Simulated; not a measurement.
# CF2 (SMILES F[C]F): one structure at several levels

Aim: energy, forces and dipole at a structure displaced at random from a GFN2-xTB minimum, from CCSD(T) and from density functionals.

The runs use an electronic-structure code, Gaussian basis; single points in def2-TZVPP.

Correlated methods freeze the cores.

## Step 1: Where the work starts

SMILES `F[C]F`, 3 atoms, charge 0, spin multiplicity 1.

Atoms are counted from 1 here; the program's logs count them from 0.

Bond lengths: F1–C2 1.373 Å, C2–F3 1.428 Å. Angles: F1–C2–F3 118.8°.

Coordinates:

```
F     0.5263    1.0343    0.2053
C     0.2898   -0.3174    0.1690
F    -0.8039   -0.8045   -0.6097
```

## Step 2: CCSD(T)/def2-TZVPP

run/in.yaml reads:

```yaml
crystal:
  periodic: [false, false, false]
  atoms:
    - {symbol: F, position_ang: [0.526300, 1.034300, 0.205300]}
    - {symbol: C, position_ang: [0.289800, -0.317400, 0.169000]}
    - {symbol: F, position_ang: [-0.803900, -0.804500, -0.609700]}
basis:
  gaussian: {orbitals: def2-TZVPP}
correlation: {method: ccsd_t}
output: {forces: true}
```

No record of the launch command was kept for these runs.

## Step 3: PBE0-D4/def2-TZVPP

run/in.yaml: that of step 2 with these lines changed.

```diff
@@ -8,3 +8,3 @@
   gaussian: {orbitals: def2-TZVPP}
-correlation: {method: ccsd_t}
-output: {forces: true}
+hamiltonian: {xc: pbe0, dispersion: d4}
+output: {forces: true, orbitals: {seedname: orbitals}}
```

## Step 4: wB97M-V/def2-TZVPP

run/in.yaml: that of step 3 with these lines changed.

```diff
@@ -8,3 +8,3 @@
   gaussian: {orbitals: def2-TZVPP}
-hamiltonian: {xc: pbe0, dispersion: d4}
-output: {forces: true, orbitals: {seedname: orbitals}}
+hamiltonian: {xc: {name: wB97M-V}}
+output: {forces: true}
```

## Step 5: r2SCAN-D4/def2-TZVPP

run/in.yaml: that of step 4 with these lines changed.

```diff
@@ -8,3 +8,3 @@
   gaussian: {orbitals: def2-TZVPP}
-hamiltonian: {xc: {name: wB97M-V}}
+hamiltonian: {xc: r2scan, dispersion: d4}
 output: {forces: true}
```

## Step 6: PBE-D4/def2-TZVPP

run/in.yaml: that of step 5 with these lines changed.

```diff
@@ -8,3 +8,3 @@
   gaussian: {orbitals: def2-TZVPP}
-hamiltonian: {xc: r2scan, dispersion: d4}
+hamiltonian: {xc: pbe, dispersion: d4}
 output: {forces: true}
```

## Step 7: wB97X-V/def2-TZVPP

run/in.yaml: that of step 6 with these lines changed.

```diff
@@ -8,3 +8,3 @@
   gaussian: {orbitals: def2-TZVPP}
-hamiltonian: {xc: pbe, dispersion: d4}
+hamiltonian: {xc: {name: wB97X-V}}
 output: {forces: true}
```

## Step 8: CAM-B3LYP-D4/def2-TZVPP

run/in.yaml: that of step 7 with these lines changed.

```diff
@@ -8,3 +8,3 @@
   gaussian: {orbitals: def2-TZVPP}
-hamiltonian: {xc: {name: wB97X-V}}
+hamiltonian: {xc: {name: CAM-B3LYP}, dispersion: d4}
 output: {forces: true}
```

(Steps that only read results are left out.)

**Question.** What will these runs give? Wanted: energy less free atoms, CCSD(T)/def2-TZVPP; RMS force component; RMS force error; HOMO and LUMO, PBE0-D4; T1 diagnostic.

The runs gave:

```
                                  quantity                                                                                                value
energy less free atoms, CCSD(T)/def2-TZVPP                                                                                           -10.017 eV
                       RMS force component                                                                 1.511 to 1.990 eV/Å over the methods
                           RMS force error  PBE0-D4 0.115, wB97M-V 0.063, r2SCAN-D4 0.205, PBE-D4 0.463, wB97X-V 0.069, CAM-B3LYP-D4 0.154 eV/Å
                    HOMO and LUMO, PBE0-D4                                                                                   -8.88 and -3.22 eV
                             T1 diagnostic                                                                                                0.021
```

In words: Against CCSD(T) the functionals' energies less atoms differ by -1.379 to -0.322 eV, PBE-D4 by -1.379 eV. The reference is not at the basis limit: in triple zeta CCSD(T) underbinds, which counts against methods that bind more; the gaps are no ranking. For forces wB97M-V does best and PBE-D4 worst. Frozen-core CCSD(T) forces in triple zeta carry basis errors of their own, and this is one geometry, so small gaps rank nothing. The restricted Hartree–Fock reference is unstable towards an unrestricted one at one or more of these structures.

**Sources of the measured values.**

Difluorocarbene is a bent triatomic molecule with a singlet ground state, X ¹A₁. The values below are for the gas and come from reference works.

The rotational constants of the ground vibrational level are A₀ = 2.947 cm⁻¹, B₀ = 0.417 cm⁻¹ and C₀ = 0.365 cm⁻¹ [6], which make the molecule a nearly prolate asymmetric top. The F–C–F angle is 104.9° in the r₀ structure [6], an effective geometry that includes zero-point motion. The electric dipole moment is given as 0.47 D [4] and 0.46 D [5].

The enthalpy of formation from the elements, derived from a photoionization onset, is −199.7 ± 5.6 kJ/mol at 0 K and −199.2 ± 5.6 kJ/mol at 298 K [1]. Another compiled value at 298 K is −194.1 ± 9.2 kJ/mol [3], which agrees within the uncertainties. An old value for 0 K, −43.6 ± 1.5 kcal/mol [2], or about −180 kJ/mol, is less negative than later work indicates, and its stated uncertainty should not be relied on. In a comparison made through atomization energies, the zero-point energy of CF₂, roughly 18 kJ/mol, has to be subtracted from the static binding energy; it is larger than any of these uncertainties.

The electron affinity is listed as 0.165 ± 0.01 eV [8]. This is an older value, and later work gives about 0.18 eV.

In fluorocarbon plasmas, CF₂ has been detected by laser-induced fluorescence with excitation at 226 nm in the A ¹B₁ ← X ¹A₁ system [7]. That wavelength pumps a high vibronic band. It is neither the absorption maximum nor the band origin, which lies near 270 nm, and so is not a vertical or adiabatic excitation energy.

Sources

[1] a printed reference work, on dissociative photoionization thermochemistry of fluorinated ethenes
[2] a printed reference work, on enthalpies of formation of small gas molecules
[3] a printed reference work, on heats of formation of free radicals
[4] a printed reference work, on electric dipole moments of small molecules
[5] a printed reference work, on gas-phase electric dipole moments of small molecules
[6] a printed reference work, on rotational constants and geometry of small molecules
[7] a printed reference work, on laser-induced fluorescence detection of plasma species
[8] a printed reference work, on electron affinities of molecules and radicals

Wall times with 3 atoms in the input: PBE-D4/def2-TZVPP, 0.3 s; PBE0-D4/def2-TZVPP, 0.3 s; CAM-B3LYP-D4/def2-TZVPP, 0.4 s; r2SCAN-D4/def2-TZVPP, 0.7 s; wB97M-V/def2-TZVPP, 0.9 s; wB97X-V/def2-TZVPP, 0.9 s; CCSD(T)/def2-TZVPP, 6.5 s. They ran on 4 threads (processor not recorded). Each time covers all that its run computed. The program was a development build.
